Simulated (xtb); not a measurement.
# GFN1-xTB run of SiHCl3 (SMILES [H][Si](Cl)(Cl)Cl)

What is the vertical ionisation energy of SiHCl3 at GFN1-xTB? 

Program for the calculation: xtb 6.7.1.

**What is known from experiment.**

Q: What are the ionisation energies?
A: Photoelectron spectroscopy gives compiled vertical values of 11.94 eV for the a₂ chlorine lone pair and 14.75 eV for the e Si–Cl σ orbital [1].

Q: What is known of the structure and charge distribution?
A: Reference works give an Si–Cl bond length of 2.02 Å, an old value [5], and a total dipole moment of 0.86 D [2].

Q: Where do the Si–H vibrations lie?
A: Older compiled values put the stretch at 2256 cm⁻¹ and the doubly degenerate bend at 802 cm⁻¹ [6]. Later gas-phase values for the bend are about 10 cm⁻¹ higher. The stretch is tabulated as ω_e but is an observed fundamental; anharmonicity places the harmonic wavenumber roughly 70–80 cm⁻¹ above it.

Q: How strong is the Si–H bond?
A: An older compiled dissociation energy is 91.3 kcal/mol at 298 K [4]; later determinations are higher. Zero-point energy, partly offset by the thermal terms, makes the purely electronic dissociation energy larger than the 298 K value by roughly 4 kcal/mol.

Q: How readily do radicals abstract the hydrogen?
A: Arrhenius fits to gas kinetics give compiled activation energies of 4.3 kcal/mol for CH₃, forming CH₄ and SiCl₃, and 6.0 kcal/mol for CF₃, forming CHF₃ and SiCl₃ [3]. These are temperature coefficients of the rate, not classical barrier heights.

Sources

[1] a printed reference work, on photoelectron ionization energies of small inorganic molecules
[2] a printed reference work, on dielectric and dipole properties of inorganic substances
[3] a printed reference work, on gas-phase hydrogen abstraction by radicals from silanes
[4] a printed reference work, on bond dissociation energies of polyatomic molecules
[5] a printed reference work, on covalent bond distances in inorganic molecules
[6] a printed reference work, on molecular constants of gaseous chlorine compounds

The runs below aren't set against these values.

## Step 1: The system as given

SiHCl3: 5 atoms, total charge 0, spin state singlet. As SMILES, `[H][Si](Cl)(Cl)Cl`. Geometry: relaxed at GFN2-xTB.

Bond lengths: Si1–Cl3 2.010 Å, Si1–Cl4 2.010 Å, Si1–Cl5 2.010 Å, Si1–H2 1.451 Å. Angles: Cl3–Si1–Cl4 109.7°, Cl3–Si1–Cl5 109.5°, Cl4–Si1–Cl5 109.7°, H2–Si1–Cl3 109.3°, H2–Si1–Cl4 109.4°, H2–Si1–Cl5 109.3°.

## Step 2: Energy and gradient at GFN1-xTB

coord

```
$coord
     -0.000623609621     -0.000793684972      0.205224257134  si
      0.016383925501     -0.030594665958      2.946139720075  h
      3.576703533340      0.017064226905     -1.069074760485  cl
     -1.805160880549      3.113115920447     -1.010153099919  cl
     -1.787321865932     -3.098791796423     -1.072136116806  cl
$end
```

Launch:

```bash
$ xtb coord --gfn 1 --json --grad > run.log
```

The log of the run:

```text
* xtb version 6.7.1
[...]
          :  # basis functions                  42          :
[...]
          :  # electrons                        26          :
[...]
          :  Hamiltonian                  GFN1-xTB          :
[...]
          :  net charge                          0          :
          :  unpaired electrons                  0          :
[...]
   *** convergence criteria satisfied after 10 iterations ***
[...]
         ::                     SUMMARY                     ::
         :::::::::::::::::::::::::::::::::::::::::::::::::::::
         :: total energy             -15.369578939709 Eh    ::
         :: gradient norm              0.010127746554 Eh/a0 ::
         :: HOMO-LUMO gap              8.332863355217 eV    ::
         ::.................................................::
         :: SCC energy               -15.421104776158 Eh    ::
         :: -> electrostatic           0.003127928833 Eh    ::
         :: repulsion energy           0.054004611758 Eh    ::
         :: dispersion energy         -0.002478775308 Eh    ::
         :: halogen bond corr.         0.000000000000 Eh    ::
         :: add. restraining           0.000000000000 Eh    ::
         :: total charge              -0.000000000000 e     ::
         :::::::::::::::::::::::::::::::::::::::::::::::::::::
[...]
        13        2.0000           -0.4599389             -12.5156 (HOMO)
        14                         -0.1537118              -4.1827 (LUMO)
[...]
     #   Z sym  total        # sym  WBO       # sym  WBO       # sym  WBO
 ---------------------------------------------------------------------------
     1  14      5.058 --     5      1.377     4      1.377     3      1.377
                             2      0.928
     2   1      0.993 --     1      0.928
     3  17      1.454 --     1      1.377
     4  17      1.454 --     1      1.377
     5  17      1.454 --     1      1.377
 ---------------------------------------------------------------------------
[...]
          | TOTAL ENERGY              -15.369578939709 Eh   |
          | GRADIENT NORM               0.010127746554 Eh/α |
          | HOMO-LUMO GAP               8.332863355217 eV   |
           -------------------------------------------------
[...]
```

Standard error:

```text
normal termination of xtb
```

Run time: 0.026 s. Hardware: 1 thread of Arm Neoverse V1, shared host.

## Step 3: The doublet cation: the energy at GFN1-xTB

in.coord

```
$coord angs
    -0.0003300    -0.0004200     0.1086000  Si
     0.0086700    -0.0161900     1.5590300  H
     1.8927100     0.0090300    -0.5657300  Cl
    -0.9552500     1.6473900    -0.5345500  Cl
    -0.9458100    -1.6398100    -0.5673500  Cl
$end
```

Launch:

```bash
$ xtb --gfn 1 --chrg 1 --uhf 1 --sp -- in.coord > in.out 2> xtb.err
```

The log of the run:

```text
* xtb version 6.7.1
[...]
          :  # basis functions                  42          :
[...]
          :  # electrons                        25          :
[...]
          :  Hamiltonian                  GFN1-xTB          :
[...]
          :  net charge                          1          :
          :  unpaired electrons                  1          :
[...]
   *** convergence criteria satisfied after 14 iterations ***
[...]
         ::                     SUMMARY                     ::
         :::::::::::::::::::::::::::::::::::::::::::::::::::::
         :: total energy             -14.816962343942 Eh    ::
         :: gradient norm              0.014921509809 Eh/a0 ::
         :: HOMO-LUMO gap              8.203078622325 eV    ::
         ::.................................................::
         :: SCC energy               -14.868488180393 Eh    ::
         :: -> electrostatic           0.092180625111 Eh    ::
         :: repulsion energy           0.054004611760 Eh    ::
         :: dispersion energy         -0.002478775308 Eh    ::
         :: halogen bond corr.         0.000000000000 Eh    ::
         :: add. restraining           0.000000000000 Eh    ::
         :: total charge               1.000000000000 e     ::
         :::::::::::::::::::::::::::::::::::::::::::::::::::::
[...]
        13        1.3773           -0.6473666             -17.6157 (HOMO)
        14                         -0.3459090              -9.4127 (LUMO)
[...]
     #   Z sym  total        # sym  WBO       # sym  WBO       # sym  WBO
 ---------------------------------------------------------------------------
     1  14      4.918 --     4      1.380     5      1.380     3      1.380
                             2      0.777
     2   1      0.838 --     1      0.777
     3  17      1.589 --     1      1.380
     4  17      1.590 --     1      1.380
     5  17      1.590 --     1      1.380
 ---------------------------------------------------------------------------
[...]
          | TOTAL ENERGY              -14.816962343942 Eh   |
          | GRADIENT NORM               0.014921509809 Eh/α |
          | HOMO-LUMO GAP               8.203078622325 eV   |
           -------------------------------------------------
[...]
```

Standard error:

```text
normal termination of xtb
```

Run time: 0.03 s. Hardware: 1 thread of Arm Neoverse V1, shared host.

## Step 4: Outcome

At GFN1-xTB:

```
                                          quantity         value
                      singlet SiHCl3: total energy  -15.36958 Eh
                     singlet SiHCl3: dipole moment        1.09 D
                       singlet SiHCl3: HOMO energy     -12.52 eV
                       singlet SiHCl3: LUMO energy      -4.18 eV
                     singlet SiHCl3: HOMO–LUMO gap       8.33 eV
                 singlet SiHCl3: dispersion energy  -6.51 kJ/mol
          singlet SiHCl3: largest force on an atom    0.285 eV/Å
                      doublet cation: total energy  -14.81696 Eh
       doublet cation: HOMO energy (partly filled)     -17.62 eV
                       doublet cation: LUMO energy      -9.41 eV
                 doublet cation: dispersion energy  -6.51 kJ/mol
vertical ionisation energy (to the doublet cation)     15.037 eV
```

What this shows: The vertical ionisation energy comes to 15.04 eV (347 kcal/mol). The largest force (singlet SiHCl3) is 0.29 eV/Å: the shape isn't a stationary point for this species at this level. xTB total energies overstate such differences by several eV unless an empirical shift is taken off; none is applied here. Mulliken charges (singlet SiHCl3) run from -0.10 on Cl3 to +0.36 on Si1. Mulliken charges (doublet cation) run from +0.06 on H2 to +0.40 on Si1.
